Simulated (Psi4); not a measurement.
# SO3 (sulfur trioxide) at PBE/6-311+G(d,p), part 2 of 2

Psi4 1.11. Earlier steps stand in the parts before.

**3. The doublet anion**

input.dat reads:

```
memory 2.2 GB

molecule m {
  -1 2
  O
  S 1 1.419402
  O 2 1.419399 1 119.99919
  O 2 1.419405 3 120.00141 1 179.99097
  symmetry c1
  no_reorient
  no_com
}

set {
  basis                6-311+G**
  reference            uks
  puream               true
  e_convergence        1e-09
  d_convergence        1e-08
  scf_type             pk
  dft_radial_points    99
  dft_spherical_points 590
  maxiter              100
}

result, w = gradient("pbe", return_wfn=True)
oeprop(w, "MULLIKEN_CHARGES", "DIPOLE", "WIBERG_LOWDIN_INDICES")
```

Command:

```
$ psi4 -i input.dat -o output.dat -n 1
```

output.dat:

```text
Psi4 1.11 release

gradient() will perform analytic gradient computation.

   => Loading Basis Set <=

    Name: 6-311+G**
    Role: ORBITAL
    Keyword: BASIS

         ---------------------------------------------------------
                                   SCF
                              UKS Reference
                        1 Threads,   2098 MiB Core
         ---------------------------------------------------------

  ==> Geometry <==

    Molecular point group: c1
    Full point group: C1

    Geometry (in Angstrom), charge = -1, multiplicity = 2:

       Center              X                  Y                   Z               Mass
    ------------   -----------------  -----------------  -----------------  -----------------
         O            0.000038754519    -0.000000517599    -1.419395945892    15.994914619570
         S            0.000038754519    -0.000000517599     0.000006054108    31.972071174400
         O            0.000038754519    -1.229246142723     0.709688176128    15.994914619570
         O           -0.000154975048     1.229247694946     0.709695668269    15.994914619570

  Running in c1 symmetry.

  Rotational constants: A =      0.34875  B =      0.34874  C =      0.17437 [cm^-1]
  Rotational constants: A =  10455.37373  B =  10455.06690  C =   5227.61016 [MHz]
  Nuclear repulsion =  184.488964456862902

  Charge       = -1
  Multiplicity = 2
  Electrons    = 41
  Nalpha       = 21
  Nbeta        = 20

  ==> Algorithm <==

  SCF Algorithm Type is PK.
  DIIS enabled.
  MOM disabled.
  Fractional occupation disabled.
  Guess Type is SAD.
  Energy threshold   = 1.00e-09
  Density threshold  = 1.00e-08
  Integral threshold = 1.00e-12

  ==> Primary Basis <==

  Basis Set: 6-311+G**
    Blend: 6-311+G**
    Number of shells: 44
    Number of basis functions: 96
    Number of Cartesian functions: 100
    Spherical Harmonics?: true
    Max angular momentum: 2

  ==> DFT Potential <==

   => LibXC <=

    Version 7.1.2

   => Composite Functional: PBE <=

    PBE GGA Exchange-Correlation Functional

    Deriv               =              1
    GGA                 =           TRUE
    Meta                =          FALSE

    Exchange Hybrid     =          FALSE
    MP2 Hybrid          =          FALSE

   => Exchange Functionals <=

    1.0000     XC_GGA_X_PBE

   => Correlation Functionals <=

    1.0000     XC_GGA_C_PBE

   => LibXC Density Thresholds  <==

    XC_GGA_C_PBE:  1.00E-12
    XC_GGA_X_PBE:  1.00E-15

   => Molecular Quadrature <=

    Radial Scheme          =       TREUTLER
    Pruning Scheme         =           NONE
    Nuclear Scheme         =       TREUTLER

    Blocking Scheme        =         OCTREE
    BS radius alpha        =              1
    Pruning alpha          =              1
    Radial Points          =             99
    Spherical Points       =            590
    Total Points           =         227341
    Total Blocks           =           1737
    Max Points             =            256
    Max Functions          =             96
    Weights Tolerance      =       1.00E-15

  ==> Integral Setup <==

  Using in-core PK algorithm.
   Calculation information:
      Number of atoms:                   4
      Number of AO shells:              44
      Number of primitives:             82
      Number of atomic orbitals:       100
      Number of basis functions:        96

      Integral cutoff                 1.00e-12
      Number of threads:                 1

  Performing in-core PK
  Using 21682992 doubles for integral storage.
  We computed 449302 shell quartets total.
  Whereas there are 490545 unique shell quartets.

  ==> DiskJK: Disk-Based J/K Matrices <==

    J tasked:                  Yes
    K tasked:                   No
    wK tasked:                  No
    Memory [MiB]:             1072
    Schwarz Cutoff:          1E-12

  Cached 100.0% of DFT collocation blocks in 0.489 [GiB].

  Minimum eigenvalue in the overlap matrix is 4.8154910938E-04.
  Reciprocal condition number of the overlap matrix is 7.1819486895E-05.
    Using symmetric orthogonalization.

  ==> Pre-Iterations <==

  SCF Guess: Superposition of Atomic Densities via on-the-fly atomic UHF (no occupation information).

   -------------------------
    Irrep   Nso     Nmo
   -------------------------
     A         96      96
   -------------------------
    Total      96      96
   -------------------------

  ==> Iterations <==

                        Total Energy        Delta E     RMS |[F,P]|

   @UKS iter SAD:  -623.83791616132612   -6.23838e+02   0.00000e+00
   @UKS iter   1:  -622.98301372786636    8.54902e-01   1.25001e-02 DIIS/ADIIS
   @UKS iter   2:  -619.66033105427960    3.32268e+00   2.74542e-02 DIIS/ADIIS
   @UKS iter   3:  -623.48029589210932   -3.81996e+00   1.75061e-03 DIIS/ADIIS
   @UKS iter   4:  -623.47809225551464    2.20364e-03   1.68566e-03 DIIS/ADIIS
   @UKS iter   5:  -623.49142421544309   -1.33320e-02   3.59137e-04 DIIS/ADIIS
   @UKS iter   6:  -623.49175164347776   -3.27428e-04   9.35960e-05 DIIS
   @UKS iter   7:  -623.49178854781371   -3.69043e-05   8.41408e-06 DIIS
   @UKS iter   8:  -623.49178776919996    7.78614e-07   1.73809e-05 DIIS
   @UKS iter   9:  -623.49178883641605   -1.06722e-06   1.37804e-06 DIIS
   @UKS iter  10:  -623.49178883648892   -7.28733e-11   1.14756e-06 DIIS
   @UKS iter  11:  -623.49178884484650   -8.35757e-09   1.28304e-07 DIIS
   @UKS iter  12:  -623.49178884495143   -1.04933e-10   2.80826e-08 DIIS
   @UKS iter  13:  -623.49178884495416   -2.72848e-12   2.36654e-08 DIIS
   @UKS iter  14:  -623.49178884495620   -2.04636e-12   7.08612e-09 DIIS
  Energy and wave function converged.

  ==> Post-Iterations <==

   Electrons on quadrature grid:
      Nalpha   =   21.0000000100 ; deviation = 9.980e-09
      Nbeta    =   20.0000000224 ; deviation = 2.242e-08
      Ntotal   =   41.0000000324 ; deviation = 3.240e-08

   @Spin Contamination Metric:   2.282397684E-03
   @S^2 Expected:                7.500000000E-01
   @S^2 Observed:                7.522823977E-01
   @S   Expected:                5.000000000E-01
   @S   Observed:                5.000000000E-01

    Orbital Energies [Eh]
    ---------------------

    Alpha Occupied:

       1A    -88.046848     2A    -18.580428     3A    -18.580427
       4A    -18.580415     5A     -7.662497     6A     -5.682369
       7A     -5.682369     8A     -5.681413     9A     -0.903962
      10A     -0.776320    11A     -0.776316    12A     -0.348266
      13A     -0.286406    14A     -0.258883    15A     -0.258883
      16A     -0.155280    17A     -0.155279    18A     -0.131586
      19A     -0.131584    20A     -0.074209    21A      0.074492

    Alpha Virtual:

      22A      0.099054    23A      0.150897    24A      0.166284
      25A      0.166284    26A      0.189287    27A      0.272596
      28A      0.272597    29A      0.298267    30A      0.319266
      31A      0.319266    32A      0.361103    33A      0.361112
      34A      0.382802    35A      0.383008    36A      0.385459
      37A      0.393990    38A      0.393991    39A      0.425297
      40A      0.503482    41A      0.503486    42A      0.568554
      43A      0.568555    44A      0.778742    45A      0.817167
      46A      0.817168    47A      1.060517    48A      1.074296
      49A      1.074300    50A      1.172133    51A      1.172135
      52A      1.205183    53A      1.237477    54A      1.239438
      55A      1.239441    56A      1.246652    57A      1.302902
      58A      1.302914    59A      1.582766    60A      1.647243
      61A      1.647247    62A      1.690220    63A      1.898960
      64A      1.898967    65A      2.802846    66A      2.863659
      67A      2.863661    68A      2.866678    69A      2.876781
      70A      2.876783    71A      2.894258    72A      2.984430
      73A      3.058698    74A      3.058704    75A      3.226774
      76A      3.226788    77A      3.441981    78A      3.675276
      79A      3.675287    80A      4.984800    81A      4.984804
      82A      5.014750    83A      5.014753    84A      5.038910
      85A      5.043161    86A      5.064256    87A      5.364769
      88A      5.364776    89A      8.191656    90A     17.091688
      91A     17.447423    92A     17.447435    93A     49.586634
      94A     49.631034    95A     49.631037    96A    188.647549

    Beta Occupied:

       1A    -88.046080     2A    -18.577906     3A    -18.577904
       4A    -18.577893     5A     -7.661481     6A     -5.681707
       7A     -5.681707     8A     -5.679528     9A     -0.895438
      10A     -0.769241    11A     -0.769238    12A     -0.342627
      13A     -0.268974    14A     -0.255192    15A     -0.255192
      16A     -0.150985    17A     -0.150984    18A     -0.129275
      19A     -0.129273    20A     -0.071442

    Beta Virtual:

      21A      0.100963    22A      0.117804    23A      0.176014
      24A      0.182286    25A      0.182286    26A      0.213381
      27A      0.282999    28A      0.282999    29A      0.313172
      30A      0.328680    31A      0.328680    32A      0.371400
      33A      0.371408    34A      0.391894    35A      0.394773
      36A      0.400617    37A      0.406771    38A      0.406771
      39A      0.450793    40A      0.510807    41A      0.510810
      42A      0.578549    43A      0.578550    44A      0.800035
      45A      0.830313    46A      0.830314    47A      1.071063
      48A      1.079618    49A      1.079622    50A      1.177827
      51A      1.177829    52A      1.233248    53A      1.244368
      54A      1.244371    55A      1.244506    56A      1.250878
      57A      1.309954    58A      1.309966    59A      1.591790
      60A      1.651847    61A      1.651851    62A      1.716419
      63A      1.906528    64A      1.906535    65A      2.808308
      66A      2.864438    67A      2.864440    68A      2.867077
      69A      2.877205    70A      2.877207    71A      2.895142
      72A      2.991425    73A      3.064075    74A      3.064081
      75A      3.233330    76A      3.233343    77A      3.449259
      78A      3.682947    79A      3.682958    80A      4.986158
      81A      4.986162    82A      5.017598    83A      5.017601
      84A      5.044500    85A      5.048002    86A      5.066628
      87A      5.373928    88A      5.373934    89A      8.195273
      90A     17.096959    91A     17.448324    92A     17.448335
      93A     49.589474    94A     49.633859    95A     49.633861
      96A    188.648614

    Final Occupation by Irrep:
              A
    DOCC [    20 ]
    SOCC [     1 ]
    NA   [    21 ]
    NB   [    20 ]

  @UKS Final Energy:  -623.49178884495620

   => Energetics <=

    Nuclear Repulsion Energy =            184.4889644568629024
    One-Electron Energy =               -1234.0746716316796210
    Two-Electron Energy =                 477.5183234139759065
    DFT Exchange-Correlation Energy =     -51.4244050841153921
    Empirical Dispersion Energy =           0.0000000000000000
    VV10 Nonlocal Energy =                  0.0000000000000000
    Total Energy =                       -623.4917888449562042

  UHF NO Occupations:
  HONO-2 :   19  A 1.9999034
  HONO-1 :   20  A 1.9990496
  HONO-0 :   21  A 1.0000000
  LUNO+0 :   22  A 0.0009504
  LUNO+1 :   23  A 0.0000966
  LUNO+2 :   24  A 0.0000219
  LUNO+3 :   25  A 0.0000219

Computation Completed

Properties will be evaluated at   0.000000,   0.000000,   0.000000 [a0]

Properties computed using the SCF density matrix

 Multipole Moments:

 ------------------------------------------------------------------------------------
     Multipole            Electronic (a.u.)      Nuclear  (a.u.)        Total (a.u.)
 ------------------------------------------------------------------------------------

 L = 1.  Multiply by 2.5417464519 to convert [e a0] to [Debye]
 Dipole X            :         -0.0000142            0.0000007           -0.0000136
 Dipole Y            :         -0.0000090           -0.0000000           -0.0000090
 Dipole Z            :          0.0000152            0.0000001            0.0000153
 Magnitude           :                                                    0.0000223

 ------------------------------------------------------------------------------------

	total time  =         27 seconds =       0.45 minutes

         ------------------------------------------------------------
                                   SCF GRAD
         ------------------------------------------------------------

  ==> Geometry <==

    Molecular point group: c1
    Full point group: C1

    Geometry (in Angstrom), charge = -1, multiplicity = 2:

       Center              X                  Y                   Z               Mass
    ------------   -----------------  -----------------  -----------------  -----------------
         O            0.000038754519    -0.000000517599    -1.419395945892    15.994914619570
         S            0.000038754519    -0.000000517599     0.000006054108    31.972071174400
         O            0.000038754519    -1.229246142723     0.709688176128    15.994914619570
         O           -0.000154975048     1.229247694946     0.709695668269    15.994914619570

  Nuclear repulsion =  184.488964456862902

  ==> Basis Set <==

  Basis Set: 6-311+G**
    Blend: 6-311+G**
    Number of shells: 44
    Number of basis functions: 96
    Number of Cartesian functions: 100
    Spherical Harmonics?: true
    Max angular momentum: 2

  ==> DirectJKGrad: Integral-Direct SCF Gradients <==

    Gradient:                    1
    J tasked:                  Yes
    K tasked:                   No
    wK tasked:                  No
    Integrals threads:           1
    Schwarz Cutoff:          1E-12

  ==> DFT Potential <==

   => LibXC <=

    Version 7.1.2

   => Composite Functional: PBE <=

    PBE GGA Exchange-Correlation Functional

    Deriv               =              1
    GGA                 =           TRUE
    Meta                =          FALSE

    Exchange Hybrid     =          FALSE
    MP2 Hybrid          =          FALSE

   => Exchange Functionals <=

    1.0000     XC_GGA_X_PBE

   => Correlation Functionals <=

    1.0000     XC_GGA_C_PBE

   => LibXC Density Thresholds  <==

    XC_GGA_C_PBE:  1.00E-12
    XC_GGA_X_PBE:  1.00E-15

   => Molecular Quadrature <=

    Radial Scheme          =       TREUTLER
    Pruning Scheme         =           NONE
    Nuclear Scheme         =       TREUTLER

    Blocking Scheme        =         OCTREE
    BS radius alpha        =              1
    Pruning alpha          =              1
    Radial Points          =             99
    Spherical Points       =            590
    Total Points           =         227341
    Total Blocks           =           1737
    Max Points             =            256
    Max Functions          =             96
    Weights Tolerance      =       1.00E-15

  -Total Gradient:
     Atom            X                  Y                   Z
    ------   -----------------  -----------------  -----------------
       1        0.000055950643     0.000003194795     0.098349761165
       2       -0.000181306611    -0.000007929657     0.000001469020
       3        0.000055898341     0.085136627484    -0.049165329105
       4        0.000069333511    -0.085141799638    -0.049166325296

	total time  =          7 seconds =       0.12 minutes

Properties will be evaluated at   0.000000,   0.000000,   0.000000 [a0]
OEProp: No title given, name of density matrix used for the following properties is 'SCF alpha density'

 Multipole Moments:

 ------------------------------------------------------------------------------------
     Multipole            Electronic (a.u.)      Nuclear  (a.u.)        Total (a.u.)
 ------------------------------------------------------------------------------------

 L = 1.  Multiply by 2.5417464519 to convert [e a0] to [Debye]
 Dipole X            :         -0.0000142            0.0000007           -0.0000136
 Dipole Y            :         -0.0000090           -0.0000000           -0.0000090
 Dipole Z            :          0.0000152            0.0000001            0.0000153
 Magnitude           :                                                    0.0000223

 ------------------------------------------------------------------------------------
  Mulliken Charges: (a.u.)
   Center  Symbol    Alpha    Beta     Spin     Total
       1     O     3.78999  4.10948 -0.31949  0.10053
       2     S     9.62996  7.67158  1.95838 -1.30153
       3     O     3.79002  4.10947 -0.31945  0.10051
       4     O     3.79003  4.10947 -0.31945  0.10050

   Total alpha = 21.00000, Total beta = 20.00000, Total charge = -1.00000

  Wiberg Bond Indices using Orthogonal Lowdin Orbitals:

  Total Bond Index:
  Irrep: 1 Size: 4 x 4

                 1                   2                   3                   4

    1     0.00000000000000     2.07702593598280     0.26627156495403     0.26627090373531
    2     2.07702593598280     0.00000000000000     2.07704221527939     2.07703361628250
    3     0.26627156495403     2.07704221527939     0.00000000000000     0.26626640722933
    4     0.26627090373531     2.07703361628250     0.26626640722933     0.00000000000000

  Alpha Contribution:
  Irrep: 1 Size: 4 x 4

                 1                   2                   3                   4

    1     0.00000000000000     1.08880326053776     0.13208769596438     0.13208712587325
    2     1.08880326053776     0.00000000000000     1.08881349281447     1.08880888712014
    3     0.13208769596438     1.08881349281447     0.00000000000000     0.13208438353730
    4     0.13208712587325     1.08880888712014     0.13208438353730     0.00000000000000

  Beta Contribution:
  Irrep: 1 Size: 4 x 4

                 1                   2                   3                   4

    1     0.00000000000000     0.98822267544505     0.13418386898965     0.13418377786206
    2     0.98822267544505     0.00000000000000     0.98822872246492     0.98822472916237
    3     0.13418386898965     0.98822872246492     0.00000000000000     0.13418202369203
    4     0.13418377786206     0.98822472916237     0.13418202369203     0.00000000000000

  Atomic Valences:

 #  #
 Irrep: 1
      1:    2.609568404672139
      2:    6.231101767544693
      3:    2.609580187462749
      4:    2.609570927247144

    Psi4 run time: 0:00:33.57
```

Wall time 35 s (1 thread of Intel Xeon Platinum 8259CL at 2.50GHz (Skylake/Cascade Lake), shared host); peak memory 0.88 GiB.

**4. Summary of results**

What follows sums up all 2 parts.

Level: PBE/6-311+G**.

| quantity | value |
| --- | --- |
| singlet SO3: total energy | -623.46877 Eh |
| singlet SO3: dipole moment | 0.00 D |
| singlet SO3: HOMO energy | -8.30 eV |
| singlet SO3: LUMO energy | -3.62 eV |
| singlet SO3: HOMO–LUMO gap | 4.69 eV |
| singlet SO3: largest force on an atom | 2.949 eV/Å |
| doublet anion: total energy | -623.49179 Eh |
| doublet anion: HOMO energy (highest over α and β) | 2.03 eV |
| doublet anion: LUMO energy (lowest over α and β) | 2.70 eV |
| doublet anion: ⟨S²⟩ | 0.752 |
| doublet anion: largest force on an atom | 5.057 eV/Å |
| vertical electron affinity (to the doublet anion) | 0.626 eV |

What this shows: At fixed nuclei the extra electron is bound by 0.63 eV (60.4 kJ/mol). The largest force (singlet SO3) is 2.95 eV/Å: the shape isn't a stationary point for this species at this level. Mulliken charges (doublet anion) run from -1.30 on S2 to +0.10 on O1; in a basis this large or diffuse they mean little. The HOMO (doublet anion) lies at positive energy, 2.03 eV, as semi-local functionals often give for anions; only total energies tell whether the electron is bound.
